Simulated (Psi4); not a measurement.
# M06-L/def2-TZVPPD run of KCl (SMILES [Cl][K])

Aim: the vertical singlet–triplet gap of KCl at M06-L/def2-TZVPPD, from 2 runs. 

Program for the calculation: Psi4 1.11.

4 further runs of the same task are left out: 3 that didn't finish, 1 set aside as unsound or not needed.

**What is known from experiment.**

The values below come from reference works and describe the KCl monomer, not the dimer that also occurs in the vapour, nor the solid.

Thermochemistry gives the enthalpy of formation from the elements as −214.7 ± 0.4 kJ/mol at 298 K and −212.9 ± 0.4 kJ/mol at 0 K [2]. An older compilation has −215.9 kJ/mol [1]. For the bond energy, compiled thermochemical data give 101.5 kcal/mol at 298 K, for dissociation into gaseous K and Cl atoms [4]. The same figure appears elsewhere [5], beside an experimental bond energy of 101.7 kcal/mol [6]. To turn the 298 K value into a static well depth, one subtracts roughly 0.6 kcal/mol of thermal enthalpy and adds roughly 0.4 kcal/mol of zero-point energy, and a calculation without spin-orbit coupling gives a depth greater by a further 0.8 kcal/mol or so, because it misses the lowering of the chlorine atom's ground level.

Measurements of molecular geometry give an equilibrium distance of 266.7 pm for K³⁵Cl [7], also quoted as 0.267 nm [8].

Vibrational measurements place the stretch of K³⁵Cl at 279.8 cm⁻¹, labelled a fundamental [7]. The number is probably the harmonic constant instead, and is best compared with a computed harmonic wavenumber.

Measurements of the electric dipole moment give 34.28 × 10⁻³⁰ C m for K³⁵Cl [7]; other entries are 10.27 D [9] and 10.3 D [10]. Converted to the same unit, the three agree to about 0.01 D once rounding is allowed for.

Nuclear quadrupole coupling at ³⁵Cl has a magnitude of only 0.04 MHz [11], an old value given to one figure. It is tiny beside the coupling of covalently bound chlorine, as expected for a nearly spherical chloride ion.

Ionisation and electron-attachment energetics give a first ionisation energy of 8.0 ± 0.4 eV, marked as less certain [2], and an electron affinity of 0.582 ± 0.01 eV [3]. The former is thus much the looser constraint on a calculation.

Sources

[1] a printed reference work, on thermodynamic formation data of inorganic substances
[2] a printed reference work, on gas-phase ionization energies and ion thermochemistry of chlorine compounds
[3] a printed reference work, on electron affinities of molecules and radicals
[4] a printed reference work, on bond dissociation energies of gaseous molecules
[5] a printed reference work, on lone pairs, electronegativity and diatomic bond energies
[6] a printed reference work, on polar covalence and bond energies of gaseous halides
[7] a printed reference work, on ionic bonding in gas-phase alkali halide molecules
[8] a printed reference work, on ionic bonding in diatomic molecules
[9] a printed reference work, on bond lengths and dipole moments of small molecules
[10] a printed reference work, on intermolecular forces, dipole moments and molecular polarizabilities
[11] a printed reference work, on nuclear quadrupole coupling in diatomic halides

The runs below aren't set against these values.

## 1. The system as given

The species is KCl (2 atoms), meant as a singlet with charge 0. SMILES: `[Cl][K]`. Geometry: relaxed at PBE0-D4/def2-TZVP.

Bond lengths: Cl1–K2 2.684 Å.

## 2. Energy and gradient at M06-L/def2-TZVPPD

job.in reads:

```
memory 2200 mb

molecule geom {
  0 1
  Cl     1.142550    -0.405560     0.575750
  K     -1.142550     0.405560    -0.575750
  symmetry c1
}

set basis def2-TZVPPD
set puream true
set e_convergence 1e-09
set d_convergence 1e-08
set scf_type pk
set dft_radial_points 99
set dft_spherical_points 590

result, w = gradient('m06-l', return_wfn=True)
oeprop(w, 'DIPOLE', 'MAYER_INDICES', 'MULLIKEN_CHARGES', title='M06-L')
```

On the command line:

```bash
$ psi4 -n 1 job.in job.out
```

job.out:

```text
[...]
  Running in c1 symmetry.
[...]
  Nuclear repulsion =   63.675166553815146
[...]
  Multiplicity = 1
[...]
  Nalpha       = 18
  Nbeta        = 18
[...]
    Number of basis functions: 87
[...]
   @RKS iter   1: -1060.09485671881203   -2.68101e-01   5.48428e-03 DIIS/ADIIS
[...]
   @RKS iter  11: -1060.20439928657311   -8.86757e-12   4.63853e-09 DIIS
[...]
    Orbital Energies [Eh]
    ---------------------
    Doubly Occupied:
       1A   -129.406123     2A   -101.026764     3A    -13.149091
       4A    -10.435722     5A    -10.435722     6A    -10.435038
       7A     -9.257024     8A     -6.959124     9A     -6.959021
      10A     -6.959021    11A     -1.352741    12A     -0.721257
      13A     -0.721257    14A     -0.719739    15A     -0.625492
      16A     -0.186134    17A     -0.179302    18A     -0.179302
[...]
  @RKS Final Energy: -1060.20439928657311
   => Energetics <=
    Nuclear Repulsion Energy =             63.6751665538151457
    One-Electron Energy =               -1589.5753730664653176
    Two-Electron Energy =                 527.5408430503746331
    DFT Exchange-Correlation Energy =     -61.8450358242976463
    Empirical Dispersion Energy =           0.0000000000000000
    VV10 Nonlocal Energy =                  0.0000000000000000
    Total Energy =                      -1060.2043992865731070
[...]
  -Total Gradient:
     Atom            X                  Y                   Z
    ------   -----------------  -----------------  -----------------
       1        0.000000000508     0.000000000114    -0.002086829842
       2       -0.000000000517    -0.000000000116     0.001779618584
[...]
 Multipole Moments:
 ------------------------------------------------------------------------------------
     Multipole            Electronic (a.u.)      Nuclear  (a.u.)        Total (a.u.)
 ------------------------------------------------------------------------------------
 L = 1.  Multiply by 2.5417464519 to convert [e a0] to [Debye]
 Dipole X            :         -0.0000001           -0.0000000           -0.0000001
 Dipole Y            :         -0.0000000           -0.0000000           -0.0000000
 Dipole Z            :         -3.9505759           -0.1389513           -4.0895272
 Magnitude           :                                                    4.0895272
[...]
  Mulliken Charges: (a.u.)
   Center  Symbol    Alpha    Beta     Spin     Total
       1    CL     8.94783  8.94783  0.00000 -0.89566
       2     K     9.05217  9.05217  0.00000  0.89566
   Total alpha = 18.00000, Total beta = 18.00000, Total charge = -0.00000
  Mayer Bond Indices:
[...]
```

Wall time 15 s (1 thread of Intel Xeon at 2.70GHz, shared host); peak memory 0.9 GiB.

## 3. The triplet

clk.json reads:

```json
{
 "schema_name": "qcschema_input",
 "schema_version": 1,
 "molecule": {
  "schema_name": "qcschema_molecule",
  "schema_version": 2,
  "symbols": ["Cl", "K"],
  "geometry": [2.15910658, -0.76639733, 1.08800982, -2.15910658, 0.76639733, -1.08800982],
  "molecular_charge": 0,
  "molecular_multiplicity": 3,
  "fix_symmetry": "c1"
 },
 "driver": "gradient",
 "model": {
  "method": "m06-l",
  "basis": "def2-TZVPPD"
 },
 "keywords": {
  "reference": "uks",
  "puream": true,
  "e_convergence": 1e-09,
  "d_convergence": 1e-08,
  "scf_type": "pk",
  "dft_radial_points": 99,
  "dft_spherical_points": 590,
  "maxiter": 100
 }
}
```

On the command line:

```bash
$ psi4 --qcschema clk.json -n 1 --memory 2200MB
```

stdout:

```text
[...]
  Running in c1 symmetry.
[...]
  Nuclear repulsion =   63.675166598412730
[...]
  Multiplicity = 3
[...]
  Nalpha       = 19
  Nbeta        = 17
[...]
    Number of basis functions: 87
[...]
   @UKS iter   1: -1059.98290441088352   -1.56150e-01   3.12100e-03 ADIIS/DIIS
[...]
   @UKS iter  42: -1060.00627454897540    1.13687e-12   7.95145e-09 DIIS
[...]
   @S^2 Observed:                2.005530651E+00
[...]
    Orbital Energies [Eh]
    ---------------------
    Alpha Occupied:
       1A   -129.394366     2A   -101.274780     3A    -13.136746
       4A    -10.423613     5A    -10.423507     6A    -10.422996
       7A     -9.500104     8A     -7.220550     9A     -7.197449
      10A     -7.197384    11A     -1.339723    12A     -0.867806
      13A     -0.707037    14A     -0.706398    15A     -0.706192
      16A     -0.425461    17A     -0.379469    18A     -0.376500
      19A     -0.076453
    Alpha Virtual:
      20A     -0.025291    21A     -0.022353    22A     -0.012595
      23A      0.011177    24A      0.037209    25A      0.040379
[...]
  @UKS Final Energy: -1060.00627454897540
   => Energetics <=
    Nuclear Repulsion Energy =             63.6751665984127300
    One-Electron Energy =               -1585.8269013263522993
    Two-Electron Energy =                 523.7989608477780621
    DFT Exchange-Correlation Energy =     -61.6535006688138907
    Empirical Dispersion Energy =           0.0000000000000000
    VV10 Nonlocal Energy =                  0.0000000000000000
    Total Energy =                      -1060.0062745489753979
[...]
 Multipole Moments:
 ------------------------------------------------------------------------------------
     Multipole            Electronic (a.u.)      Nuclear  (a.u.)        Total (a.u.)
 ------------------------------------------------------------------------------------
 L = 1.  Multiply by 2.5417464519 to convert [e a0] to [Debye]
 Dipole X            :          0.0000001            0.0000000            0.0000001
 Dipole Y            :         -0.0000000           -0.0000000           -0.0000000
 Dipole Z            :          1.4788734           -0.1389513            1.3399221
 Magnitude           :                                                    1.3399221
[...]
  -Total Gradient:
     Atom            X                  Y                   Z
    ------   -----------------  -----------------  -----------------
       1        0.000000001978    -0.000000002261    -0.031561255530
       2       -0.000000001981     0.000000002275     0.031957233207
[...]
```

The result, in JSON:

```text
{
 "driver": "gradient",
 "model": {
  "method": "m06-l",
  "basis": "def2-TZVPPD"
 },
 "success": true,
 "return_result": [1.9777781476579994e-09, -2.2605489098181707e-09, -0.03156125552991517, -1.9805596400865108e-09, 2.275194470797409e-09, 0.0319572332069829],
 "properties": {
  "calcinfo_nbasis": 87,
  "calcinfo_nmo": 87,
  "calcinfo_nalpha": 19,
  "calcinfo_nbeta": 17,
  "calcinfo_natom": 2,
  "nuclear_repulsion_energy": 63.67516659841273,
  "return_energy": -1060.0062745489754,
  "return_gradient": [1.9777781476579994e-09, -2.2605489098181707e-09, -0.03156125552991517, -1.9805596400865108e-09, 2.275194470797409e-09, 0.0319572332069829],
  "scf_one_electron_energy": -1585.8269013263523,
  "scf_two_electron_energy": 523.7989608477781,
  "scf_xc_energy": -61.65350066881389,
  "scf_dipole_moment": [7.122317838772315e-08, -1.89080699506982e-08, 1.3399220865599464],
  "scf_total_energy": -1060.0062745489754,
  "scf_total_gradient": [1.9777781476579994e-09, -2.2605489098181707e-09, -0.03156125552991517, -1.9805596400865108e-09, 2.275194470797409e-09, 0.0319572332069829],
  "scf_iterations": 42
 }
}
```

Run time: 44 s. Hardware: 1 thread of Intel Xeon at 2.70GHz, shared host; peak memory 0.9 GiB.

## 4. What came out

Level: M06-L/def2-TZVPPD.

| quantity | value |
| --- | --- |
| singlet: total energy | -1060.20440 Eh |
| singlet: dipole moment | 10.39 D |
| singlet: HOMO energy | -4.88 eV |
| singlet: LUMO energy | -1.56 eV |
| singlet: HOMO–LUMO gap | 3.32 eV |
| singlet: largest force on an atom | 0.107 eV/Å |
| triplet: total energy | -1060.00627 Eh |
| triplet: dipole moment | 3.41 D |
| triplet: HOMO energy (highest over α and β) | -2.08 eV |
| triplet: ⟨S²⟩ | 2.006 |
| triplet: largest force on an atom | 1.643 eV/Å |
| vertical energy of the triplet above the singlet | 5.391 eV |

What this shows: At this shape the triplet lies 5.39 eV (124 kcal/mol) above the singlet.
